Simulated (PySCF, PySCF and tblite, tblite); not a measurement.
# C₄H₆: conformers and averaged spectra, part 3 of 4

PySCF and tblite. Atoms count from 0. The steps go on from the part before.

### 17 Shieldings, conformer 2: PBE0/pcSseg-1 in chloroform

Job settings and geometry (Å):

```
{"job": {"xc": "PBE0", "basis": "pcSseg-1", "solvent": "chloroform", "kind": "nmr", "pop": false}, "charge": 0, "multiplicity": 1}
C     -1.297531     0.926729     0.142697
C     -0.796761    -0.276382     0.452359
C      0.464709    -0.837674    -0.041650
C      1.535078    -0.138085    -0.440469
H     -2.240790     1.273823     0.572208
H     -0.788479     1.599731    -0.554859
H     -1.376376    -0.926202     1.119254
H      0.522183    -1.932827    -0.058888
H      2.431888    -0.640305    -0.812243
H      1.554963     0.955848    -0.400936
```

Log:

```text
coarse grid: 8064 points
cycle   1  E = -155.7209131383  dE =  2.739e-01  |g| = 2.960e-01  |ddm| = 2.715e+00
cycle   2  E = -155.7250906213  dE = -4.177e-03  |g| = 2.792e-01  |ddm| = 4.767e-01
cycle   3  E = -155.7460224602  dE = -2.093e-02  |g| = 1.117e-02  |ddm| = 2.236e-01
cycle   4  E = -155.7460285636  dE = -6.103e-06  |g| = 1.074e-02  |ddm| = 1.844e-02
cycle   5  E = -155.7460564645  dE = -2.790e-05  |g| = 2.970e-03  |ddm| = 9.307e-03
cycle   6  E = -155.7460586101  dE = -2.146e-06  |g| = 1.246e-04  |ddm| = 2.269e-03
final grid: 77064 points
cycle   7  E = -155.7703351007  dE = -1.534e-05  |g| = 5.612e-03  |ddm| = 1.840e-02
cycle   8  E = -155.7703356563  dE = -5.556e-07  |g| = 5.487e-03  |ddm| = 8.810e-03
cycle   9  E = -155.7703437945  dE = -8.138e-06  |g| = 4.843e-04  |ddm| = 4.387e-03
cycle  10  E = -155.7703438457  dE = -5.125e-08  |g| = 1.701e-04  |ddm| = 4.339e-04
cycle  11  E = -155.7703438531  dE = -7.376e-09  |g| = 1.428e-05  |ddm| = 1.300e-04
cycle  12  E = -155.7703438531  dE = -4.837e-11  |g| = 2.796e-06  |ddm| = 2.072e-05
converged SCF energy = -155.7703438531

GIAO shielding tensors (ppm)
atom      isotropic    diamagn.    paramagn.     s11        s22        s33       span
  0 C       61.617     256.039    -194.422    -50.475     66.895    168.432    218.907
  1 C       41.072     255.542    -214.470    -81.296     48.356    156.158    237.454
  2 C       41.064     255.541    -214.477    -81.297     48.328    156.160    237.457
  3 C       61.629     256.040    -194.411    -50.459     66.913    168.434    218.893
  4 H       25.750      29.078      -3.328     23.530     24.964     28.755      5.225
  5 H       25.239      31.682      -6.443     22.565     24.504     28.648      6.083
  6 H       24.814      30.445      -5.631     22.943     23.886     27.613      4.670
  7 H       24.815      30.443      -5.628     22.943     23.886     27.615      4.672
  8 H       25.750      29.074      -3.324     23.531     24.964     28.754      5.224
  9 H       25.239      31.682      -6.443     22.566     24.504     28.648      6.082
```

Wall time 4.7 s (1 thread of Arm Neoverse V2, shared host); peak memory 0.47 GiB.

In short: HOMO -6.86 eV, LUMO -0.96 eV; dipole 0.06 D.

### 18 Single-point energy, conformer 2: PBE0/def2-TZVP in chloroform

Changed since step 17:

```diff
@@ -1,2 +1,2 @@
-{"job": {"xc": "PBE0", "basis": "pcSseg-1", "solvent": "chloroform", "kind": "nmr", "pop": false}, "charge": 0, "multiplicity": 1}
+{"job": {"xc": "PBE0", "basis": "def2-TZVP", "solvent": "chloroform", "kind": "sp"}, "charge": 0, "multiplicity": 1}
 C     -1.297531     0.926729     0.142697
```

Log:

```text
coarse grid: 8064 points
cycle   1  E = -155.8257371064  dE =  2.677e-01  |g| = 3.249e-01  |ddm| = 2.212e+00
cycle   2  E = -155.8279092307  dE = -2.172e-03  |g| = 3.167e-01  |ddm| = 4.472e-01
cycle   3  E = -155.8547189342  dE = -2.681e-02  |g| = 1.301e-02  |ddm| = 2.358e-01
cycle   4  E = -155.8547627470  dE = -4.381e-05  |g| = 4.155e-03  |ddm| = 1.819e-02
cycle   5  E = -155.8547668330  dE = -4.086e-06  |g| = 1.135e-03  |ddm| = 4.237e-03
final grid: 77064 points
cycle   6  E = -155.8449375692  dE = -3.267e-05  |g| = 6.076e-03  |ddm| = 4.258e-02
cycle   7  E = -155.8449367655  dE =  8.038e-07  |g| = 6.297e-03  |ddm| = 8.213e-03
cycle   8  E = -155.8449466434  dE = -9.878e-06  |g| = 9.086e-04  |ddm| = 4.038e-03
cycle   9  E = -155.8449468346  dE = -1.912e-07  |g| = 2.726e-04  |ddm| = 6.510e-04
cycle  10  E = -155.8449468540  dE = -1.935e-08  |g| = 2.606e-05  |ddm| = 1.941e-04
cycle  11  E = -155.8449468541  dE = -1.604e-10  |g| = 4.407e-06  |ddm| = 3.596e-05
converged SCF energy = -155.8449468541
```

Run time: 5.3 s. Hardware: 1 thread of Arm Neoverse V2, shared host; peak memory 0.68 GiB.

This run: HOMO -6.84 eV, LUMO -1.00 eV; dipole 0.11 D.

### 19 The ensemble: properties at PBE0/pcSseg-1 in chloroform

Job settings and geometry (Å):

```
{"job": {"study": "conf", "smiles": "C=CC=C", "search": {"seed": 2622, "n_embed": 90, "ff_keep": 14, "window": 4.0, "nmax": 5, "temps": [200, 250, 298.15, 350, 400], "t_ref": 298.15, "order": 0.0005, "geom": true}, "level": {"nmr": {"xc": "PBE0", "basis": "pcSseg-1", "solvent": "chloroform"}, "sp": {"xc": "PBE0", "basis": "def2-TZVP", "solvent": "chloroform"}}, "kind": "conf"}, "charge": 0, "multiplicity": 1}
C      1.751032    -0.230651    -0.603620
C      0.651667    -0.307479     0.159018
C     -0.529321     0.521936    -0.020181
C     -1.625350     0.450903     0.747748
H      2.615809    -0.874692    -0.428862
H      1.819054     0.482877    -1.430772
H      0.617126    -1.033632     0.979504
H     -0.495591     1.246645    -0.841998
H     -2.488343     1.098106     0.575964
H     -1.692219    -0.260662     1.576692
```

Log:

```text
conformer  sym    E(xTB)   E(DFT)   G(298.15 K)  weight  dipole/D
    1     C2h     0.000    0.000    0.000   0.9925    0.004
    2     C2      2.336    3.526    2.894   0.0075    0.110

mean shielding (ppm) by class
class atoms           200 K      250 K   298.15 K      350 K      400 K
  0 C  0,3           57.537     57.545     57.566     57.606     57.665
  1 C  1,2           38.013      38.02     38.035     38.066     38.109
  2 H  4,8           25.697     25.698     25.698     25.698     25.699
  3 H  5,9           25.644     25.643     25.641     25.637     25.631
  4 H  6,7            24.69      24.69     24.691     24.692     24.694
```

It took 19 s on 1 thread of Arm Neoverse V2, shared host. This counts the runs that the step sums up.

Against the first level, at 298 K (shifts, ppm; largest changes first):

```csv
atoms,PBE0/pcSseg-1,PBE0/pcSseg-1 in chloroform,change
"C0, C3",126.0,127.6,+1.6
"C1, C2",146.3,147.1,+0.9
"H4, H8",5.41,5.55,+0.14
"H5, H9",5.47,5.61,+0.14
"H6, H7",6.44,6.56,+0.12
```

Weights: from PBE0/def2-TZVP energies 1: 99 %, 2: 1 %; from PBE0/def2-TZVP in chloroform energies 1: 99 %, 2: 1 % (with a dispersion term where the level has one and the same thermal terms, so they don't follow from the SCF energies alone). Times: 19 s and 19 s.

### 20 Shieldings, conformer 1: PBE0/pcSseg-1 in acetone

Job settings and geometry (Å):

```
{"job": {"xc": "PBE0", "basis": "pcSseg-1", "solvent": "acetone", "kind": "nmr", "pop": false}, "charge": 0, "multiplicity": 1}
C      1.751032    -0.230651    -0.603620
C      0.651667    -0.307479     0.159018
C     -0.529321     0.521936    -0.020181
C     -1.625350     0.450903     0.747748
H      2.615809    -0.874692    -0.428862
H      1.819054     0.482877    -1.430772
H      0.617126    -1.033632     0.979504
H     -0.495591     1.246645    -0.841998
H     -2.488343     1.098106     0.575964
H     -1.692219    -0.260662     1.576692
```

Log:

```text
coarse grid: 8064 points
cycle   1  E = -155.7275614878  dE =  2.793e-01  |g| = 2.879e-01  |ddm| = 2.714e+00
cycle   2  E = -155.7332719311  dE = -5.710e-03  |g| = 2.602e-01  |ddm| = 4.592e-01
cycle   3  E = -155.7516992617  dE = -1.843e-02  |g| = 9.935e-03  |ddm| = 2.094e-01
cycle   4  E = -155.7517039654  dE = -4.704e-06  |g| = 1.017e-02  |ddm| = 1.549e-02
cycle   5  E = -155.7517288294  dE = -2.486e-05  |g| = 2.000e-03  |ddm| = 8.113e-03
cycle   6  E = -155.7517298339  dE = -1.005e-06  |g| = 1.131e-04  |ddm| = 1.433e-03
final grid: 77064 points
cycle   7  E = -155.7767644548  dE = -1.894e-05  |g| = 5.803e-03  |ddm| = 2.246e-02
cycle   8  E = -155.7767656122  dE = -1.157e-06  |g| = 5.478e-03  |ddm| = 9.025e-03
cycle   9  E = -155.7767737647  dE = -8.152e-06  |g| = 4.960e-04  |ddm| = 4.375e-03
cycle  10  E = -155.7767738219  dE = -5.725e-08  |g| = 1.363e-04  |ddm| = 4.236e-04
cycle  11  E = -155.7767738266  dE = -4.673e-09  |g| = 7.888e-06  |ddm| = 9.350e-05
cycle  12  E = -155.7767738266  dE = -1.359e-11  |g| = 3.309e-07  |ddm| = 1.028e-05
converged SCF energy = -155.7767738266

GIAO shielding tensors (ppm)
atom      isotropic    diamagn.    paramagn.     s11        s22        s33       span
  0 C       57.159     254.767    -197.608    -52.271     64.372    159.376    211.647
  1 C       37.995     255.601    -217.607    -76.824     43.172    147.636    224.460
  2 C       38.001     255.601    -217.600    -76.811     43.176    147.639    224.450
  3 C       57.163     254.804    -197.641    -52.260     64.372    159.376    211.636
  4 H       25.638      29.084      -3.445     23.386     24.955     28.574      5.188
  5 H       25.585      30.500      -4.915     22.836     25.049     28.868      6.032
  6 H       24.639      31.801      -7.162     22.293     23.709     27.916      5.623
  7 H       24.639      31.757      -7.118     22.294     23.708     27.915      5.622
  8 H       25.639      29.077      -3.438     23.387     24.955     28.574      5.187
  9 H       25.585      30.548      -4.963     22.837     25.049     28.868      6.031
```

Wall time 4.6 s (1 thread of Arm Neoverse V2, shared host); peak memory 0.47 GiB.

This run: HOMO -6.83 eV, LUMO -0.88 eV; dipole 0.00 D.

### 21 Single-point energy, conformer 1: PBE0/def2-TZVP in acetone

Changed since step 20:

```diff
@@ -1,2 +1,2 @@
-{"job": {"xc": "PBE0", "basis": "pcSseg-1", "solvent": "acetone", "kind": "nmr", "pop": false}, "charge": 0, "multiplicity": 1}
+{"job": {"xc": "PBE0", "basis": "def2-TZVP", "solvent": "acetone", "kind": "sp"}, "charge": 0, "multiplicity": 1}
 C      1.751032    -0.230651    -0.603620
```

Log:

```text
coarse grid: 8064 points
cycle   1  E = -155.8335692741  dE =  2.724e-01  |g| = 3.167e-01  |ddm| = 2.217e+00
cycle   2  E = -155.8380506907  dE = -4.481e-03  |g| = 2.946e-01  |ddm| = 4.636e-01
cycle   3  E = -155.8613725462  dE = -2.332e-02  |g| = 1.659e-02  |ddm| = 2.131e-01
cycle   4  E = -155.8613638151  dE =  8.731e-06  |g| = 1.859e-02  |ddm| = 2.432e-02
cycle   5  E = -155.8614489549  dE = -8.514e-05  |g| = 1.704e-03  |ddm| = 1.113e-02
cycle   6  E = -155.8614496817  dE = -7.268e-07  |g| = 2.132e-04  |ddm| = 1.857e-03
final grid: 77064 points
cycle   7  E = -155.8517497197  dE = -3.924e-05  |g| = 6.015e-03  |ddm| = 7.648e-02
cycle   8  E = -155.8517505276  dE = -8.079e-07  |g| = 5.654e-03  |ddm| = 8.525e-03
cycle   9  E = -155.8517590049  dE = -8.477e-06  |g| = 4.720e-04  |ddm| = 3.855e-03
cycle  10  E = -155.8517590405  dE = -3.563e-08  |g| = 2.932e-04  |ddm| = 4.417e-04
cycle  11  E = -155.8517590617  dE = -2.121e-08  |g| = 1.393e-05  |ddm| = 1.728e-04
cycle  12  E = -155.8517590618  dE = -4.542e-11  |g| = 1.236e-06  |ddm| = 2.458e-05
converged SCF energy = -155.8517590618
```

It took 5.5 s on 1 thread of Arm Neoverse V2, shared host; peak memory 0.67 GiB.

Key values: HOMO -6.81 eV, LUMO -0.90 eV; dipole 0.00 D.

### 22 Shieldings, conformer 2: PBE0/pcSseg-1 in acetone

Job settings and geometry (Å):

```
{"job": {"xc": "PBE0", "basis": "pcSseg-1", "solvent": "acetone", "kind": "nmr", "pop": false}, "charge": 0, "multiplicity": 1}
C     -1.297531     0.926729     0.142697
C     -0.796761    -0.276382     0.452359
C      0.464709    -0.837674    -0.041650
C      1.535078    -0.138085    -0.440469
H     -2.240790     1.273823     0.572208
H     -0.788479     1.599731    -0.554859
H     -1.376376    -0.926202     1.119254
H      0.522183    -1.932827    -0.058888
H      2.431888    -0.640305    -0.812243
H      1.554963     0.955848    -0.400936
```

Log:

```text
coarse grid: 8064 points
cycle   1  E = -155.7222265352  dE =  2.727e-01  |g| = 2.936e-01  |ddm| = 2.715e+00
cycle   2  E = -155.7267950344  dE = -4.568e-03  |g| = 2.740e-01  |ddm| = 4.668e-01
cycle   3  E = -155.7469403160  dE = -2.015e-02  |g| = 1.161e-02  |ddm| = 2.165e-01
cycle   4  E = -155.7469442093  dE = -3.893e-06  |g| = 1.170e-02  |ddm| = 1.891e-02
cycle   5  E = -155.7469779302  dE = -3.372e-05  |g| = 2.605e-03  |ddm| = 9.391e-03
cycle   6  E = -155.7469795673  dE = -1.637e-06  |g| = 1.220e-04  |ddm| = 2.018e-03
final grid: 77064 points
cycle   7  E = -155.7712464361  dE = -1.548e-05  |g| = 5.576e-03  |ddm| = 1.844e-02
cycle   8  E = -155.7712471708  dE = -7.347e-07  |g| = 5.391e-03  |ddm| = 8.625e-03
cycle   9  E = -155.7712550331  dE = -7.862e-06  |g| = 4.333e-04  |ddm| = 4.243e-03
cycle  10  E = -155.7712550726  dE = -3.946e-08  |g| = 1.681e-04  |ddm| = 3.897e-04
cycle  11  E = -155.7712550797  dE = -7.183e-09  |g| = 1.387e-05  |ddm| = 1.244e-04
cycle  12  E = -155.7712550798  dE = -4.655e-11  |g| = 2.340e-06  |ddm| = 1.950e-05
converged SCF energy = -155.7712550798

GIAO shielding tensors (ppm)
atom      isotropic    diamagn.    paramagn.     s11        s22        s33       span
  0 C       61.344     256.144    -194.800    -50.833     66.136    168.729    219.562
  1 C       40.945     255.615    -214.670    -81.440     47.851    156.424    237.864
  2 C       40.937     255.613    -214.676    -81.440     47.823    156.427    237.866
  3 C       61.355     256.144    -194.789    -50.820     66.153    168.731    219.550
  4 H       25.694      29.046      -3.352     23.485     24.909     28.689      5.204
  5 H       25.190      31.624      -6.434     22.517     24.464     28.590      6.073
  6 H       24.763      30.422      -5.659     22.899     23.832     27.558      4.659
  7 H       24.764      30.420      -5.656     22.899     23.832     27.560      4.661
  8 H       25.694      29.042      -3.348     23.485     24.908     28.689      5.204
  9 H       25.191      31.624      -6.433     22.518     24.464     28.590      6.073
```

It took 4.7 s on 1 thread of Arm Neoverse V2, shared host; peak memory 0.47 GiB.

Key values: HOMO -6.88 eV, LUMO -0.97 eV; dipole 0.06 D.

### 23 Single-point energy, conformer 2: PBE0/def2-TZVP in acetone

Changed since step 22:

```diff
@@ -1,2 +1,2 @@
-{"job": {"xc": "PBE0", "basis": "pcSseg-1", "solvent": "acetone", "kind": "nmr", "pop": false}, "charge": 0, "multiplicity": 1}
+{"job": {"xc": "PBE0", "basis": "def2-TZVP", "solvent": "acetone", "kind": "sp"}, "charge": 0, "multiplicity": 1}
 C     -1.297531     0.926729     0.142697
```

Log:

```text
coarse grid: 8064 points
cycle   1  E = -155.8271600261  dE =  2.664e-01  |g| = 3.227e-01  |ddm| = 2.212e+00
cycle   2  E = -155.8299566438  dE = -2.797e-03  |g| = 3.107e-01  |ddm| = 4.466e-01
cycle   3  E = -155.8557268932  dE = -2.577e-02  |g| = 1.283e-02  |ddm| = 2.232e-01
cycle   4  E = -155.8557694643  dE = -4.257e-05  |g| = 4.414e-03  |ddm| = 2.008e-02
cycle   5  E = -155.8557730513  dE = -3.587e-06  |g| = 2.381e-03  |ddm| = 4.550e-03
final grid: 77064 points
cycle   6  E = -155.8459306852  dE = -3.105e-05  |g| = 6.900e-03  |ddm| = 4.270e-02
cycle   7  E = -155.8459248811  dE =  5.804e-06  |g| = 8.419e-03  |ddm| = 9.040e-03
cycle   8  E = -155.8459418735  dE = -1.699e-05  |g| = 1.433e-03  |ddm| = 4.944e-03
cycle   9  E = -155.8459423997  dE = -5.262e-07  |g| = 1.824e-04  |ddm| = 9.306e-04
cycle  10  E = -155.8459424084  dE = -8.781e-09  |g| = 2.402e-05  |ddm| = 1.667e-04
cycle  11  E = -155.8459424086  dE = -1.399e-10  |g| = 3.609e-06  |ddm| = 3.599e-05
converged SCF energy = -155.8459424086
```

It took 5 s on 1 thread of Arm Neoverse V2, shared host; peak memory 0.68 GiB.

Key values: HOMO -6.86 eV, LUMO -1.01 eV; dipole 0.11 D.

### 24 Averages: properties at PBE0/pcSseg-1 in acetone

Job settings and geometry (Å):

```
{"job": {"study": "conf", "smiles": "C=CC=C", "search": {"seed": 2622, "n_embed": 90, "ff_keep": 14, "window": 4.0, "nmax": 5, "temps": [200, 250, 298.15, 350, 400], "t_ref": 298.15, "order": 0.0005, "geom": true}, "level": {"nmr": {"xc": "PBE0", "basis": "pcSseg-1", "solvent": "acetone"}, "sp": {"xc": "PBE0", "basis": "def2-TZVP", "solvent": "acetone"}}, "kind": "conf"}, "charge": 0, "multiplicity": 1}
C      1.751032    -0.230651    -0.603620
C      0.651667    -0.307479     0.159018
C     -0.529321     0.521936    -0.020181
C     -1.625350     0.450903     0.747748
H      2.615809    -0.874692    -0.428862
H      1.819054     0.482877    -1.430772
H      0.617126    -1.033632     0.979504
H     -0.495591     1.246645    -0.841998
H     -2.488343     1.098106     0.575964
H     -1.692219    -0.260662     1.576692
```

Log:

```text
conformer  sym    E(xTB)   E(DFT)   G(298.15 K)  weight  dipole/D
    1     C2h     0.000    0.000    0.000   0.9926    0.004
    2     C2      2.336    3.535    2.903   0.0074    0.113

mean shielding (ppm) by class
class atoms           200 K      250 K   298.15 K      350 K      400 K
  0 C  0,3           57.163     57.171     57.192     57.233     57.293
  1 C  1,2           37.999     38.005      38.02     38.049     38.091
  2 H  4,8           25.639     25.639     25.639      25.64      25.64
  3 H  5,9           25.584     25.584     25.582     25.578     25.572
  4 H  6,7           24.639     24.639      24.64     24.641     24.643
```

Run time: 20 s. Hardware: 1 thread of Arm Neoverse V2, shared host. This counts the runs that the step sums up.

Against the first level, at 298 K (shifts, ppm; largest changes first):

```csv
atoms,PBE0/pcSseg-1,PBE0/pcSseg-1 in acetone,change
"C0, C3",126.0,128.2,+2.3
"C1, C2",146.3,147.4,+1.1
"H4, H8",5.41,5.60,+0.20
"H5, H9",5.47,5.66,+0.19
"H6, H7",6.44,6.60,+0.16
```

Weights: from PBE0/def2-TZVP energies 1: 99 %, 2: 1 %; from PBE0/def2-TZVP in acetone energies 1: 99 %, 2: 1 % (with a dispersion term where the level has one and the same thermal terms, so they don't follow from the SCF energies alone). Times: 19 s and 20 s.

[end of part 3 of 4]
